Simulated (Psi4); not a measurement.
# KF (SMILES [F][K]): PBE0/def2-TZVPP

What is the vertical ionisation energy of KF at PBE0/def2-TZVPP? 

Program for the calculation: Psi4 1.11.

**What is known from experiment.**

Gaseous potassium fluoride: measured values for comparison with calculation

These values describe the free diatomic molecule KF, not the rock-salt solid, and all come from reference works.

The equilibrium bond length is 217.2 pm [3]. As an Re value, it can be set directly against the minimum of a computed potential curve.

The electric dipole moment is given as 28.68 × 10⁻³⁰ C m [3] and as 8.60 D [4]. The two are the same to the precision quoted, and they test how well a calculation describes charge transfer and polarisation of the ions.

The stretching frequency is 426.0 cm⁻¹ [3]. The source calls it a fundamental, but it is probably the harmonic constant ωe, which is the value to set against a harmonic calculation. The fundamental of this molecule lies lower than ωe by roughly 5 cm⁻¹.

For dissociation into neutral gaseous atoms, the bond energy at 298 K is 118.1 kcal/mol [1], a figure also given simply as the K–F bond energy [2]. A De of 490 kJ/mol, again to neutral atoms, lies about 4 kJ/mol lower after conversion [3]. A computed energy for separation into K⁺ and F⁻ is a different quantity.

The enthalpy of formation of the gas from the elements at 298.15 K is −77.2 kcal/mol [5]. This is an old compiled value, better suited to a consistency check than to a fine test of a thermochemical method.

Sources

[1] a printed reference work, on bond dissociation energies of gaseous molecules
[2] a printed reference work, on lone pairs, electronegativity and diatomic bond energies
[3] a printed reference work, on ionic bonding in gas-phase alkali halide molecules
[4] a printed reference work, on bond lengths and dipole moments of small molecules
[5] a printed reference work, on thermodynamic tables of gaseous halides and elements

This is context; the session makes no direct comparison.

## (1) The system as given

The species is KF (2 atoms), meant as a singlet with charge 0. As SMILES, `[F][K]`. The coordinates come from a PBE0-D4/def2-TZVP relaxation.

Bond lengths: F1–K2 2.188 Å.

## (2) A single-point energy at PBE0/def2-TZVPP

The input, calc.inp:

```
memory 1600 mb

molecule system {
  0 1
  F      0.946100    -0.362400     0.470400
  K     -0.916600     0.302200    -0.466300
  symmetry c1
  no_reorient
  no_com
}

set {
  basis                def2-TZVPP
  reference            rks
  puream               true
  e_convergence        1e-09
  d_convergence        1e-08
  scf_type             pk
  dft_radial_points    99
  dft_spherical_points 590
}

energy_value, wavefunction = energy("pbe0", return_wfn=True)
oeprop(wavefunction, "LOWDIN_CHARGES", "MAYER_INDICES", "WIBERG_LOWDIN_INDICES", title="PBE0")
```

Run with:

```
$ psi4 -n 1 calc.inp calc.out
```

calc.out (excerpt; [...] marks lines left out):

```text
[...]
  Running in c1 symmetry.
[...]
  Nuclear repulsion =   41.351007926764666
[...]
  Multiplicity = 1
[...]
  Nalpha       = 14
  Nbeta        = 14
[...]
    Number of basis functions: 64
[...]
   @RKS iter   1:  -699.42753208525141   -3.66741e-01   1.05107e-02 ADIIS/DIIS
[...]
   @RKS iter  11:  -699.58948384825464   -1.13687e-13   5.82856e-10 DIIS
[...]
    Orbital Energies [Eh]
    ---------------------
    Doubly Occupied:
       1A   -129.970141     2A    -24.539094     3A    -13.265564
       4A    -10.578495     5A    -10.578495     6A    -10.577558
       7A     -1.385141     8A     -0.965886     9A     -0.743590
      10A     -0.743590    11A     -0.728949    12A     -0.231947
      13A     -0.231020    14A     -0.231020
[...]
  @RKS Final Energy:  -699.58948384825464
   => Energetics <=
    Nuclear Repulsion Energy =             41.3510079267646660
    One-Electron Energy =               -1048.9489912645531149
    Two-Electron Energy =                 341.0784809965818454
    DFT Exchange-Correlation Energy =     -33.0699815070479275
    Empirical Dispersion Energy =           0.0000000000000000
    VV10 Nonlocal Energy =                  0.0000000000000000
    Total Energy =                       -699.5894838482545310
[...]
 Multipole Moments:
 ------------------------------------------------------------------------------------
     Multipole            Electronic (a.u.)      Nuclear  (a.u.)        Total (a.u.)
 ------------------------------------------------------------------------------------
 L = 1.  Multiply by 2.5417464519 to convert [e a0] to [Debye]
 Dipole X            :         13.9594387          -16.8195074           -2.8600687
 Dipole Y            :         -3.6664437            4.6868987            1.0204550
 Dipole Z            :          7.3038131           -8.7420620           -1.4382490
 Magnitude           :                                                    3.3600419
[...]
```

Wall time 2.9 s (1 thread of Intel Xeon 6975P-C (Granite Rapids), shared host); peak memory 0.43 GiB.

## (3) The doublet cation

The input, fk.py:

```python
import psi4

psi4.set_memory(1600000000)
psi4.set_num_threads(1)
psi4.set_output_file('fk.out', False)

molecule = psi4.geometry("""
1 2
F      1.78786989    -0.68483675     0.88892717
K     -1.73212297     0.57107523    -0.88117929
units bohr
symmetry c1
""")

psi4.set_options({
    'reference': 'uks',
    'puream': True,
    'e_convergence': 1e-09,
    'd_convergence': 1e-08,
    'scf_type': 'pk',
    'dft_radial_points': 99,
    'dft_spherical_points': 590,
    'maxiter': 100,
})

result, w = psi4.energy('pbe0/def2-TZVPP', return_wfn=True)
psi4.oeprop(w, 'DIPOLE', 'MAYER_INDICES', 'QUADRUPOLE')
print('E =', round(result, 9))
```

Run with:

```
$ python fk.py
```

fk.out (excerpt; [...] marks lines left out):

```text
[...]
  Running in c1 symmetry.
[...]
  Nuclear repulsion =   41.351007891155682
[...]
  Multiplicity = 2
[...]
  Nalpha       = 14
  Nbeta        = 13
[...]
    Number of basis functions: 64
[...]
   @UKS iter   1:  -699.22916673425186   -1.78397e-01   2.39793e-03 ADIIS/DIIS
[...]
   @UKS iter  10:  -699.23845821165673    0.00000e+00   2.41166e-09 DIIS
[...]
   @S^2 Observed:                7.517927800E-01
[...]
  @UKS Final Energy:  -699.23845821165673
   => Energetics <=
    Nuclear Repulsion Energy =             41.3510078911556818
    One-Electron Energy =               -1039.5317006639829742
    Two-Electron Energy =                 331.7474505310373729
    DFT Exchange-Correlation Energy =     -32.8052159698667012
    Empirical Dispersion Energy =           0.0000000000000000
    VV10 Nonlocal Energy =                  0.0000000000000000
    Total Energy =                       -699.2384582116566207
[...]
 Multipole Moments:
 ------------------------------------------------------------------------------------
     Multipole            Electronic (a.u.)      Nuclear  (a.u.)        Total (a.u.)
 ------------------------------------------------------------------------------------
 L = 1.  Multiply by 2.5417464519 to convert [e a0] to [Debye]
 Dipole X            :          0.0000012           -0.0000000            0.0000012
 Dipole Y            :         -0.0000012            0.0000000           -0.0000012
 Dipole Z            :         -0.5105330           -0.7345935           -1.2451265
 Magnitude           :                                                    1.2451265
 L = 2.  Multiply by 1.3450342976 to convert [e a0^2] to [Debye ang]
 Quadrupole XX       :        -10.1735252            0.0000000          -10.1735252
 Quadrupole XY       :         -0.0000000           -0.0000000           -0.0000000
[...]
```

Standard output:

```text
E = -699.238458212
```

Run time: 3.6 s. Hardware: 1 thread of Intel Xeon 6975P-C (Granite Rapids), shared host; peak memory 0.44 GiB.

## (4) Summary of results

At PBE0/def2-TZVPP:

| quantity | value |
| --- | --- |
| singlet KF: total energy | -699.58948 Eh |
| singlet KF: dipole moment | 8.54 D |
| singlet KF: HOMO energy | -6.29 eV |
| singlet KF: LUMO energy | -1.05 eV |
| singlet KF: HOMO–LUMO gap | 5.23 eV |
| doublet cation: total energy | -699.23846 Eh |
| doublet cation: HOMO energy (highest over α and β) | -18.81 eV |
| doublet cation: LUMO energy (lowest over α and β) | -13.00 eV |
| doublet cation: ⟨S²⟩ | 0.752 |
| vertical ionisation energy (to the doublet cation) | 9.552 eV |

Removing an electron at fixed nuclei costs 9.55 eV (220 kcal/mol). The negative HOMO energy of the first species, 6.29 eV, lies 3.27 eV below that difference.
